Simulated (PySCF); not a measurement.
# SiH2 (SMILES [SiH2]) at 5 levels

Aim: a comparison of 5 runs (HF/3-21G, B3LYP/6-31G*, CCSD/3-21G, CCSD/pcseg-1) of SiH2. The job is set up through a Python script.

The calculation is run with PySCF 2.14.0.

9 further runs of the same task are left out: 9 set aside as unsound or not needed.

**Experimental background.**

Silylene is a bent molecule with a singlet ground state, in which silicon keeps a lone pair of largely s character and binds the two hydrogens mainly through its p orbitals, so that the H–Si–H angle lies close to a right angle. Reference works give this angle as 92.5° [1] and, for the effective r₀ structure, 92.1° [4]; the Si–H bond length is given as 0.1516 nm [1].

The compiled rotational constants of the ground vibrational level are A₀ = 8.096 cm⁻¹, B₀ = 7.021 cm⁻¹ and C₀ = 3.700 cm⁻¹ [4]. Zero-point motion lowers them slightly, by roughly 2% or less, from the constants of the static equilibrium geometry.

The lone pair also governs the lowest singlet excitation, Ã ¹B₁ ← X̃¹A₁, which promotes one of its electrons into the empty out-of-plane p orbital. Laser-induced fluorescence in silane or disilane plasmas uses excitation at 580 nm [5]. This wavelength pumps a single vibronic band, and is neither an absorption maximum nor a vertical excitation energy.

For the energy of forming the molecule from the elements, a reference work gives an enthalpy of 273 ± 2 kJ/mol for the singlet at 298 K [3]. Older compiled values are lower: kinetic work is quoted at 243, 248, 254 ± 5 and 256 ± 5 kJ/mol [1], and another compilation gives 245.2 ± 15 kJ/mol at 298 K [2]. Later work supports a value near 273 kJ/mol, which is therefore the one to set beside a calculation. The comparison requires the singlet state, since the triplet lies well above it. As compiled figures, these values suit a general check of structure and energetics better than a fine test of method.

Sources

[1] a printed reference work, on structures and heats of formation of silylenes
[2] a printed reference work, on heats of formation of free radicals
[3] a printed reference work, on enthalpies of formation of free radicals
[4] a printed reference work, on rotational constants and geometry of small molecules
[5] a printed reference work, on laser-induced fluorescence detection of plasma species

The runs below aren't set against these values.

### Step 1. Starting point

The species is SiH2 (3 atoms), meant as a singlet with charge 0. As SMILES, `[SiH2]`. The shape is that of a PBE0-D4/def2-TZVP optimisation.

Bond lengths: Si1–H2 1.525 Å, Si1–H3 1.525 Å. Angles: H2–Si1–H3 91.2°.

### Step 2. Energy and gradient at HF/3-21G (run 1)

input.py reads:

```python
# [SiH2]
from pyscf import gto, scf

mol = gto.M(
    atom='''
Si    -0.928233     0.885526    -0.403646
H      1.587937     1.093396     0.987382
H     -0.659703    -1.978921    -0.583736
''',
    unit='bohr',
    basis='3-21g',
    verbose=3,
    spin=0,
    max_memory=1860,
)

calc0 = scf.RHF(mol)
calc0.conv_tol = 1e-10
calc0.kernel()
if not calc0.converged:
    calc0 = calc0.newton().run(calc0.mo_coeff, calc0.mo_occ)

e_final = calc0.e_tot
print('E = %.10f Eh' % e_final)
grad = calc0.nuc_grad_method().kernel()
dip = calc0.dip_moment()
pop, q = calc0.mulliken_pop()
```

Launch:

```sh
$ OMP_NUM_THREADS=1 python input.py
```

Standard output:

```text
converged SCF energy = -288.484070069131
E = -288.4840700691 Eh
--------------- RHF gradients ---------------
         x                y                z
0 Si    -0.0008653140     0.0008334956    -0.0003753754
1 H    -0.0016067371    -0.0031994596    -0.0012373012
2 H     0.0024720512     0.0023659640     0.0016126766
----------------------------------------------
Dipole moment(X, Y, Z, Debye):  0.38382, -0.36608,  0.16692
 ** Mulliken pop  **
pop of  0 Si 1s           1.99892
pop of  0 Si 2s           1.98104
pop of  0 Si 3s           0.82199
pop of  0 Si 4s           0.92110
pop of  0 Si 2px          1.95634
pop of  0 Si 2py          1.95908
pop of  0 Si 2pz          1.94730
pop of  0 Si 3px          0.46052
pop of  0 Si 3py          0.54678
pop of  0 Si 3pz          0.17529
pop of  0 Si 4px          0.32991
pop of  0 Si 4py          0.36148
pop of  0 Si 4pz          0.07730
pop of  1 H 1s            0.41861
pop of  1 H 2s            0.81287
pop of  2 H 1s            0.41860
pop of  2 H 2s            0.81288
 ** Mulliken atomic charges  **
charge of    0Si =      0.46295
charge of    1H =     -0.23148
charge of    2H =     -0.23147
```

Wall time 0.92 s (1 thread of Intel Xeon at 2.70GHz, shared host); peak memory 0.12 GiB.

### Step 3. Energy and forces at B3LYP/6-31G(d) (spherical functions) (run 2)

calc.py reads:

```python
from pyscf import gto, dft

mol = gto.M(
    atom=[
    ('Si', (-0.491200, 0.468600, -0.213600)),
    ('H', (0.840300, 0.578600, 0.522500)),
    ('H', (-0.349100, -1.047200, -0.308900)),
],
    verbose=4,
    charge=0,
    max_memory=1860,
    basis='6-31g*',
)

mf = dft.RKS(mol)
mf.xc = 'b3lyp'
mf.conv_tol = 1e-10
mf.grids.level = 5
mf.kernel()
if not mf.converged:
    mf = mf.newton().run(mf.mo_coeff, mf.mo_occ)

etot = mf.e_tot
print('Final energy', etot)
grad = mf.nuc_grad_method().kernel()
dip = mf.dip_moment()
pop, q = mf.mulliken_pop()
```

Launch:

```sh
$ OMP_NUM_THREADS=1 python calc.py
```

Standard output:

```text
PySCF version 2.14.0

[INPUT] num. atoms = 3
[INPUT] num. electrons = 16
[INPUT] charge = 0
[INPUT] spin (= nelec alpha-beta = 2S) = 0
[INPUT] symmetry False subgroup None
[INPUT] Mole.unit = angstrom
[INPUT] Symbol           X                Y                Z      unit          X                Y                Z       unit  Magmom
[INPUT]  1 Si    -0.491200000000   0.468600000000  -0.213600000000 AA   -0.928233472386   0.885525661971  -0.403645500207 Bohr   0.0
[INPUT]  2 H      0.840300000000   0.578600000000   0.522500000000 AA    1.587936862472   1.093395535673   0.987381900085 Bohr   0.0
[INPUT]  3 H     -0.349100000000  -1.047200000000  -0.308900000000 AA   -0.659703390086  -1.978921197645  -0.583736399878 Bohr   0.0

nuclear repulsion = 9.95624604127281
number of shells = 12
number of NR pGTOs = 59
number of NR cGTOs = 22
basis = 6-31g*
ecp = {}

[... 47 lines left out ...]
converged SCF energy = -290.611347138279
Final energy -290.6113471382791

******** <class 'pyscf.grad.rks.Gradients'> for <class 'pyscf.dft.rks.RKS'> ********
unit = Eh/Bohr
grid_response = False
--------------- RKS gradients ---------------
         x                y                z
0 Si     0.0013827950    -0.0013112781     0.0006021908
1 H    -0.0013046224    -0.0001777517    -0.0007293244
2 H    -0.0000781036     0.0014890338     0.0001270251
----------------------------------------------
Dipole moment(X, Y, Z, Debye):  0.30932, -0.29501,  0.13452
 ** Mulliken pop  **
pop of  0 Si 1s           1.99978
pop of  0 Si 2s           1.99777
pop of  0 Si 3s           1.24946
pop of  0 Si 4s           0.57059
pop of  0 Si 2px          1.98744
pop of  0 Si 2py          1.98859
pop of  0 Si 2pz          1.98381
pop of  0 Si 3px          0.56956
pop of  0 Si 3py          0.69231
pop of  0 Si 3pz          0.17710
pop of  0 Si 4px          0.22242
pop of  0 Si 4py          0.24536
pop of  0 Si 4pz          0.05429
pop of  0 Si 3dxy         0.00187
pop of  0 Si 3dyz         0.00022
pop of  0 Si 3dz^2        0.00913
pop of  0 Si 3dxz         0.01871
pop of  0 Si 3dx2-y2      0.04292
pop of  1 H 1s            0.50523
pop of  1 H 2s            0.58911
pop of  2 H 1s            0.50522
pop of  2 H 2s            0.58912
 ** Mulliken atomic charges  **
charge of    0Si =      0.18867
charge of    1H =     -0.09433
charge of    2H =     -0.09434
```

It took 3.3 s on 1 thread of Intel Xeon at 2.70GHz, shared host; peak memory 0.29 GiB.

Runs 3 to 4 aren't shown in full; the table further down has their settings and results.

### Step 4. The energy at CCSD/pcseg-1 (run 5)

start.xyz reads:

```xyz
3

Si    -0.491200     0.468600    -0.213600
H      0.840300     0.578600     0.522500
H     -0.349100    -1.047200    -0.308900
```

calc.py reads:

```python
from pyscf import gto, cc

mol = gto.M(
    atom='start.xyz',
    basis='pcseg-1',
    verbose=3,
    charge=0,
    max_memory=1860,
)

myscf = mol.RHF()
myscf.conv_tol = 1e-10
myscf.kernel()
if not myscf.converged:
    myscf = myscf.newton().run(myscf.mo_coeff, myscf.mo_occ)

mycc = cc.CCSD(myscf, frozen=5)
mycc.kernel()
energy = mycc.e_tot
print('E = %.10f Eh' % energy)
myscf.analyze()
```

Launch:

```sh
$ OMP_NUM_THREADS=1 python calc.py
```

Standard output:

```text
converged SCF energy = -289.993416907591
E(CCSD) = -290.0989879415109  E_corr = -0.105571033919548
E = -290.0989879415 Eh
**** MO energy ****
MO #1   energy= -68.7763518624175  occ= 2
MO #2   energy= -6.14037493781531  occ= 2
MO #3   energy= -4.25304922325546  occ= 2
MO #4   energy= -4.2508221652929   occ= 2
MO #5   energy= -4.24980792908968  occ= 2
MO #6   energy= -0.673777725041025 occ= 2
MO #7   energy= -0.456955615088701 occ= 2
MO #8   energy= -0.338742770530795 occ= 2
MO #9   energy= 0.00148640127753108 occ= 0
MO #10  energy= 0.126872518900975  occ= 0
MO #11  energy= 0.177371638568809  occ= 0
MO #12  energy= 0.276901385892775  occ= 0
MO #13  energy= 0.308928936187025  occ= 0
MO #14  energy= 0.327229261508287  occ= 0
MO #15  energy= 0.359495068356503  occ= 0
MO #16  energy= 0.623873585941709  occ= 0
MO #17  energy= 0.710863899307749  occ= 0
MO #18  energy= 0.78443969773295   occ= 0
MO #19  energy= 0.789366003731441  occ= 0
MO #20  energy= 0.794692372282455  occ= 0
MO #21  energy= 1.00204943418273   occ= 0
MO #22  energy= 1.16822446266941   occ= 0
MO #23  energy= 2.11706500753025   occ= 0
MO #24  energy= 2.1610140483835    occ= 0
MO #25  energy= 2.22269972600127   occ= 0
MO #26  energy= 2.27280760487983   occ= 0
MO #27  energy= 2.69127595811845   occ= 0
MO #28  energy= 2.77768024364638   occ= 0
 ** Mulliken atomic charges  **
charge of    0Si =      0.25844
charge of    1H =     -0.12922
charge of    2H =     -0.12922
Dipole moment(X, Y, Z, Debye):  0.19669, -0.18755,  0.08554
```

It took 1.1 s on 1 thread of Intel Xeon at 2.70GHz, shared host; peak memory 0.12 GiB.

### Step 5. The series

| run | level | integration grid | Cartesian functions | energy (Eh) | dipole moment (D) of the reference | HOMO energy (eV) | LUMO energy (eV) | wall time |
| --- | --- | --- | --- | --- | --- | --- | --- | --- |
| 1 | HF/3-21G | – | no | -288.484070 | 0.56 | -9.14 | 0.12 | 0.92 s |
| 2 | B3LYP/6-31G* (spherical functions) | 5 | no | -290.611347 | 0.45 | -6.59 | -3.24 | 3.3 s |
| 3 | B3LYP/6-31G* (Cartesian functions) | 5 | yes | -290.613128 | 0.44 | -6.59 | -3.23 | 3.6 s |
| 4 | CCSD/3-21G | – | no | -288.548428 | 0.56 | -9.14 | 0.12 | 0.93 s |
| 5 | CCSD/pcseg-1 | – | no | -290.098988 | 0.28 | -9.22 | 0.04 | 1.1 s |

### Step 6. Results

| quantity | value |
| --- | --- |
| run 5: total energy | -290.09899 Eh |
| run 5: dipole moment (Hartree–Fock density) | 0.28 D |
| run 5: HOMO energy (Hartree–Fock orbitals) | -9.22 eV |
| run 5: LUMO energy (Hartree–Fock orbitals) | 0.04 eV |
| run 5: HOMO–LUMO gap (Hartree–Fock orbitals) | 9.26 eV |
| run 5: correlation energy (5 core orbitals frozen) | -105.6 mEh |
| run 5: T1 diagnostic | 0.014 |

What this shows: Over runs 1, 2, 3 the dipole moment (its size) runs from 0.44 D (B3LYP/6-31G*) to 0.56 D (HF/3-21G). The two ends differ in method and basis. Over runs 1, 2, 3 the HOMO–LUMO gap runs from 3.35 eV (B3LYP/6-31G*) to 9.26 eV (HF/3-21G). All runs together took 9.9 s, the longest 3.6 s.
